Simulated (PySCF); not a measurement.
# Li₂: excited-state relaxation, vibronic structure

What do calculations give for the excited-state relaxation, vibronic structure of Li₂ (`[Li][Li]`)?

Programs: PySCF 2.14.0, with routines of our own; each step states its level. All values are computed. Atoms count from 0.

**Experimental background.**

Li₂ (dilithium), free molecule: measured properties

In its X ¹Σg⁺ ground state, gas-phase Li₂ is held together by a single long, weak σ bond formed mainly from the two 2s electrons, and the values that follow, all from reference works, describe that bond and the response of its electrons.

The equilibrium bond length is given as 2.673 Å [10], 2.672 Å [7] and 2.67 Å [9], from spectroscopy. The rotational constant Bₑ is 0.6726 cm⁻¹ [10] or 0.672 cm⁻¹ [9], and a further work gives B as 0.67 cm⁻¹ [11]. Taken with the bond length, these constants correspond to ⁷Li₂; for ⁶Li₂ the same bond length would give a Bₑ about 17% larger.

The harmonic stretching wavenumber is 351.4 cm⁻¹ [9] or, rounded, 351 cm⁻¹ [8]. The 351.3 cm⁻¹ given for the Li–Li stretch [7] is also the harmonic constant, not the observed fundamental, and matches these. The harmonic constant is the one to set beside a calculated harmonic frequency, with the mass of ⁷Li used for both atoms.

The weakness of the bond shows in its dissociation energy. Spectroscopic data give D₀, counted from the ground vibrational level, as 8342 cm⁻¹ [5], or about 100 kJ/mol. Another compiled value is 101.0 ± 1.2 kJ/mol [6], and a third, 105 kJ/mol [4], is somewhat above the usual D₀. For comparison with calculation, D₀ is the best defined of the three, but it already includes the zero-point energy: the depth of the potential well, Dₑ, is larger by about 2 kJ/mol.

Removing one electron from the dimer takes 5.1127 ± 0.0003 eV [2], in agreement with a compiled 5.11 eV [1]. A lower figure of 4.96 eV [3] is an old value, about 0.15 eV below the other two, and is not a sound reference.

The diffuse bonding electrons also make the molecule highly polarizable. The average static dipole polarizability is 34 × 10⁻²⁴ cm³ [12], an older value, to be compared with one third of the trace of the calculated tensor.

Sources

[1] a printed reference work, on ionic radii, ionisation potentials and electron affinities
[2] a printed reference work, on gas-phase ionization energies and ion heats of formation
[3] a printed reference work, on Hartree-Fock wave functions of diatomic molecules
[4] a printed reference work, on bond dissociation and ionization energies of small molecules
[5] a printed reference work, on spectroscopic constants of ground-state diatomic molecules
[6] a printed reference work, on dissociation energies of small intermetallic molecules
[7] a printed reference work, on molecular spectroscopy data for small molecules
[8] a printed reference work, on vibrational spectra of diatomic molecules
[9] a printed reference work, on molecular orbitals and spectroscopic parameters of dimers
[10] a printed reference work, on spectroscopic constants of diatomic molecules
[11] a printed reference work, on rotational energy levels and spectroscopy of linear molecules
[12] a printed reference work, on average electric dipole polarizabilities of molecules

The runs below aren't set against these values.

### 1 The starting structure

2 atoms, charge 0, multiplicity 1; geometry from: GFN2-xTB.

### 2 Relaxing the molecule at BHandHLYP/def2-TZVP

Job settings and geometry (Å):

```
{"job": {"xc": "BHandHLYP", "basis": "def2-TZVP", "grid": 1, "kind": "geom"}, "charge": 0, "multiplicity": 1}
Li     1.151047    -0.002528    -0.003278
Li    -1.148291     0.003796    -0.010870
```

The run is started by

```
$ OMP_NUM_THREADS=1 python excited_run.py task.json out
```

This one command runs all jobs of the session in turn.

The log of the run:

```text
step   0  E = -14.99275350  max force = 0.018872
step   1  E = -14.99770831  max force = 0.007828
step   2  E = -14.99865452  max force = 0.004382
step   3  E = -14.99915004  max force = 0.000723
step   4  E = -14.99916579  max force = 0.000082
step   5  E = -14.99916600  max force = 0.000003
optimisation converged
```

It took 1 s on 1 thread of Arm Neoverse V1, shared host; peak memory 0.22 GiB.

Step by step:

| step | energy from step 0 (eV) | largest force component (eV/Å) |
| --- | --- | --- |
| 0 | 0.0000 | 0.9704 |
| 1 | -0.1348 | 0.4025 |
| 2 | -0.1606 | 0.2253 |
| 3 | -0.1741 | 0.0372 |
| 4 | -0.1745 | 0.0042 |
| 5 | -0.1745 | 0.0002 |

The bond:

| bond | before (Å) | after (Å) | change (Å) |
| --- | --- | --- | --- |
| Li0–Li1 | 2.299 | 2.713 | +0.413 |

The final coordinates are the input of the step that follows.

| at the end point | value |
| --- | --- |
| point group (found at 0.08 Å tolerance) | Dinfh |
| rotational constants (GHz, main isotopes) | 19.580, 19.580 |
| dipole moment (D) | 0.00 |

### 3 Excited-state relaxation: TDA BHandHLYP/def2-TZVP

Job settings and geometry (Å):

```
{"job": {"kind": "xopt", "state": "S1", "method": "TDA", "freq": true, "xc": "BHandHLYP", "basis": "def2-TZVP", "grid": 1}, "charge": 0, "multiplicity": 1}
Li     1.357630    -0.003117    -0.002552
Li    -1.354892     0.004385    -0.011596
```

Level: TDA BHandHLYP/def2-TZVP excited-state geometry optimisation, gas phase.

The log of the run:

```text
final grid: 10168 points
cycle   1  E = -14.9987456219  dE = -4.426e-02  |g| = 4.331e-02  |ddm| = 7.222e-01
cycle   2  E = -14.9991451787  dE = -3.996e-04  |g| = 3.488e-03  |ddm| = 7.388e-02
cycle   3  E = -14.9991639693  dE = -1.879e-05  |g| = 1.138e-03  |ddm| = 1.515e-02
cycle   4  E = -14.9991659404  dE = -1.971e-06  |g| = 1.710e-04  |ddm| = 6.863e-03
cycle   5  E = -14.9991660018  dE = -6.137e-08  |g| = 8.711e-06  |ddm| = 1.449e-03
cycle   6  E = -14.9991660019  dE = -1.643e-10  |g| = 4.645e-07  |ddm| = 8.548e-05
converged SCF energy = -14.9991660019

vertical S1 at the ground-state geometry: 2.2793 eV
step    E(state)/Eh    max force   excitation/eV  root
  0     -14.91524620   0.007064     2.2835      1
  1     -14.91672251   0.001056     2.2195      1
  2     -14.91675537   0.000528     2.2134      1
  3     -14.91676655   0.000019     2.2074      1
optimisation converged
vertical emission 2.2074 eV, adiabatic 2.2422 eV, Stokes shift 0.0719 eV, reorganisation 0.0371 (excited) and 0.0348 eV (ground)
zero-point change -0.0022 eV, 0-0 energy 2.2400 eV
frequencies of the excited state (cm-1): 309
```

It took 4.9 s on 1 thread of Arm Neoverse V1, shared host; peak memory 0.23 GiB.

Key values:

| quantity | value |
| --- | --- |
| vertical absorption, S1 | 2.28 eV |
| adiabatic energy, S1 | 2.24 eV |
| vertical emission, S1 | 2.21 eV |
| Stokes shift, S1 | 0.07 eV |
| geometry moved (RMSD), S1 | 0.115 Å |

Bonds of the start that changed most:

| bond | start (Å) | end (Å) |
| --- | --- | --- |
| Li0–Li1 | 2.712 | 2.942 |

The fields below are evaluated on a grid from the run's orbitals.

Frontier orbitals at BHandHLYP/def2-TZVP, with the share of their density that lies nearest to each atom:

| orbital | energy (eV) | lies on |
| --- | --- | --- |
| HOMO | -4.22 | Li0, Li1 about 50 % each |
| LUMO | -0.76 | Li0, Li1 about 50 % each |

ELF in a plane through or near 2 of the atoms.

Ten even steps from '0' (0.00) to '9' (1.00):
```
0000000012334444332100000000
0000001245677887765421000000
0000013578999999998763100000
0000136899999999999986310000
0000257899999999999987520000
0001467545899999975456641000
0002541000169999610001452000
0013410000017997101100143100
0013300399504993059940034100
0014200899902991199970024100
0014200899902991199970024100
0014300499504993059940034100
0013510022017997101100143100
0002541000169999610001452000
0001466545799999975456641000
0000257899999999999987520000
0000136899999999999986310000
0000013578999999998763100000
0000001245677887765421000000
0000000012334444332100000000
```
The map spans 8.1 Å across and 5.2 Å up, centred on the molecule. Atoms in the plane (x, y in Å): Li0 (1.5, 0.0), Li1 (-1.5, 0.0).

On the surface of density 0.002 e/bohr³ the electrostatic potential runs, from the 1st to the 99th percentile, from -0.73 to 6.49 V.

### 4 Excited-state relaxation: UKS BHandHLYP/def2-TZVP

Job settings and geometry (Å):

```
{"job": {"kind": "xopt", "state": "T1", "method": "UKS", "freq": true, "xc": "BHandHLYP", "basis": "def2-TZVP", "grid": 1}, "charge": 0, "multiplicity": 1}
Li     1.357630    -0.003117    -0.002552
Li    -1.354892     0.004385    -0.011596
```

With the program's defaults for keys left out, this is: UKS BHandHLYP/def2-TZVP excited-state geometry optimisation, gas phase.

The log of the run:

```text
final grid: 10168 points
cycle   1  E = -14.9987456219  dE = -4.426e-02  |g| = 4.331e-02  |ddm| = 7.222e-01
cycle   2  E = -14.9991451787  dE = -3.996e-04  |g| = 3.488e-03  |ddm| = 7.388e-02
cycle   3  E = -14.9991639693  dE = -1.879e-05  |g| = 1.138e-03  |ddm| = 1.515e-02
cycle   4  E = -14.9991659404  dE = -1.971e-06  |g| = 1.710e-04  |ddm| = 6.863e-03
cycle   5  E = -14.9991660018  dE = -6.137e-08  |g| = 8.711e-06  |ddm| = 1.449e-03
cycle   6  E = -14.9991660019  dE = -1.643e-10  |g| = 4.645e-07  |ddm| = 8.548e-05
converged SCF energy = -14.9991660019

vertical T1 at the ground-state geometry: 1.1911 eV
step    E(state)/Eh    max force   <S^2>
  0     -14.95509825   0.013148    2.0001
  1     -14.95918884   0.008762    2.0001
  2     -14.96159868   0.006089    2.0000
  3     -14.96465985   0.002592    2.0000
  4     -14.96572639   0.001398    2.0000
  5     -14.96638932   0.000740    2.0000
optimisation not converged (dissociating)
```

Wall time 1.3 s (1 thread of Arm Neoverse V1, shared host); peak memory 0.23 GiB.

**What went wrong.** The run did not converge. Numbers from the part that failed are no properties of the molecule.

### 5 Excited-state relaxation: TDA BHandHLYP/def2-TZVP

Job settings and geometry (Å):

```
{"job": {"kind": "xopt", "state": "T1", "method": "TDA", "xc": "BHandHLYP", "basis": "def2-TZVP", "grid": 1}, "charge": 0, "multiplicity": 1}
Li     1.357630    -0.003117    -0.002552
Li    -1.354892     0.004385    -0.011596
```

Method: TDA BHandHLYP/def2-TZVP excited-state geometry optimisation, gas phase.

The log of the run:

```text
final grid: 10168 points
cycle   1  E = -14.9987456219  dE = -4.426e-02  |g| = 4.331e-02  |ddm| = 7.222e-01
cycle   2  E = -14.9991451787  dE = -3.996e-04  |g| = 3.488e-03  |ddm| = 7.388e-02
cycle   3  E = -14.9991639693  dE = -1.879e-05  |g| = 1.138e-03  |ddm| = 1.515e-02
cycle   4  E = -14.9991659404  dE = -1.971e-06  |g| = 1.710e-04  |ddm| = 6.863e-03
cycle   5  E = -14.9991660018  dE = -6.137e-08  |g| = 8.711e-06  |ddm| = 1.449e-03
cycle   6  E = -14.9991660019  dE = -1.643e-10  |g| = 4.645e-07  |ddm| = 8.548e-05
converged SCF energy = -14.9991660019

vertical T1 at the ground-state geometry: 1.1266 eV
step    E(state)/Eh    max force   excitation/eV  root
  0     -14.95746379   0.013340     1.1347      1
  1     -14.96162557   0.008734     0.9972      1
  2     -14.96399990   0.005916     0.8773      1
  3     -14.96667675   0.002290     0.6292      1
optimisation not converged (near crossing with ground state)
```

Wall time 1.3 s (1 thread of Arm Neoverse V1, shared host); peak memory 0.25 GiB.

Diagnosis: The excited state lay within 0.8 eV of the ground state, the driver's bar for a possible crossing, so it stopped. Cure: use a multireference or spin-flip method there. Numbers from the part that failed are no properties of the molecule.

### 6 Vibronic structure: TDA BHandHLYP/def2-TZVP

Job settings and geometry (Å):

```
{"job": {"kind": "vib", "tda": true, "freq": true, "xc": "BHandHLYP", "basis": "def2-TZVP", "grid": 1}, "charge": 0, "multiplicity": 1}
Li     1.357630    -0.003117    -0.002552
Li    -1.354892     0.004385    -0.011596
```

With the program's defaults for keys left out, this is: TDA BHandHLYP/def2-TZVP vertical-gradient vibronic structure (displaced harmonic oscillators, Condon), gas phase.

The log of the run:

```text
final grid: 10168 points
cycle   1  E = -14.9987456219  dE = -4.426e-02  |g| = 4.331e-02  |ddm| = 7.222e-01
cycle   2  E = -14.9991451787  dE = -3.996e-04  |g| = 3.488e-03  |ddm| = 7.388e-02
cycle   3  E = -14.9991639693  dE = -1.879e-05  |g| = 1.138e-03  |ddm| = 1.515e-02
cycle   4  E = -14.9991659404  dE = -1.971e-06  |g| = 1.710e-04  |ddm| = 6.863e-03
cycle   5  E = -14.9991660018  dE = -6.137e-08  |g| = 8.711e-06  |ddm| = 1.449e-03
cycle   6  E = -14.9991660019  dE = -1.643e-10  |g| = 4.645e-07  |ddm| = 8.548e-05
converged SCF energy = -14.9991660019

Singlet excitations (eV, f): 2.279 (0.7030)  3.206 (0.7740)  3.206 (0.7740)  3.224 (0.0000)  3.941 (0.0000)  3.941 (0.0000)

State S1  2.2793 eV  f = 0.70302  H->L 0.99
  relaxed dipole 0.000 D, largest gradient of the excitation energy 0.0066 Eh/bohr
  mode    cm-1        S   lambda/meV  Raman
    1    344.9    0.8877      38.0   1.000
  reorganisation energy 0.0380 eV, total S 0.888, 0-0 2.2414 eV
  absorption maximum 2.283 eV, width 0.112 eV

State S2  3.2057 eV  f = 0.77395  H->L+1 0.99
  relaxed dipole 0.000 D, largest gradient of the excitation energy 0.0039 Eh/bohr
  mode    cm-1        S   lambda/meV  Raman
    1    344.9    0.3051      13.0   1.000
  reorganisation energy 0.0130 eV, total S 0.305, 0-0 3.1927 eV
  absorption maximum 3.193 eV, width 0.048 eV

State S3  3.2057 eV  f = 0.77395  H->L+2 0.99
  relaxed dipole 0.000 D, largest gradient of the excitation energy 0.0039 Eh/bohr
  mode    cm-1        S   lambda/meV  Raman
    1    344.9    0.3051      13.0   1.000
  reorganisation energy 0.0130 eV, total S 0.305, 0-0 3.1927 eV
  absorption maximum 3.193 eV, width 0.048 eV

State T1  1.1266 eV  f = 0.00000  H->L 0.98
  relaxed dipole 0.000 D, largest gradient of the excitation energy 0.0130 Eh/bohr
  mode    cm-1        S   lambda/meV  Raman
    1    344.9    3.4095     145.8   1.000
  reorganisation energy 0.1458 eV, total S 3.410, 0-0 0.9808 eV
  absorption maximum 1.109 eV, width 0.222 eV
```

Run time: 0.71 s. Hardware: 1 thread of Arm Neoverse V1, shared host; peak memory 0.26 GiB.

### 7 Summary of results

```
                                                                                                    quantity                               value
                                                                                                 point group                               Dinfh
                                                                        rotational constants (main isotopes)                    19.58, 19.58 GHz
                                                   vertical absorption, S1 (step 3, TDA BHandHLYP/def2-TZVP)                             2.28 eV
                                                      adiabatic energy, S1 (step 3, TDA BHandHLYP/def2-TZVP)                             2.24 eV
                                                     vertical emission, S1 (step 3, TDA BHandHLYP/def2-TZVP)                             2.21 eV
                                                          Stokes shift, S1 (step 3, TDA BHandHLYP/def2-TZVP)                             0.07 eV
                                                                       surface potential, 1st and 99th percentile                  -0.73 V and 6.49 V
S1: vertical, reorganisation, 0-0, total S (step 6, TDA BHandHLYP/def2-TZVP, modes from BHandHLYP/def2-TZVP)            2.28, 0.04, 2.24 eV; 0.9
S2: vertical, reorganisation, 0-0, total S (step 6, TDA BHandHLYP/def2-TZVP, modes from BHandHLYP/def2-TZVP)            3.21, 0.01, 3.19 eV; 0.3
S3: vertical, reorganisation, 0-0, total S (step 6, TDA BHandHLYP/def2-TZVP, modes from BHandHLYP/def2-TZVP)            3.21, 0.01, 3.19 eV; 0.3
                                                                                                        runs  2 failed, 0 ended on unsound input
```

In words: Relaxing lowered the energy by 0.174 eV in 5 steps; the close pair that moved most is Li0–Li1, from 2.299 to 2.713 Å. In step 3 (excited-state relaxation), among the bonds Li0–Li1 changes most, from 2.712 to 2.942 Å. Some states lie very close; unless symmetry makes them partners, their order is unsure. The vibronic model keeps the ground-state modes and shifts them along the gradient alone, so it can miss much of the relaxation that a full optimisation finds.
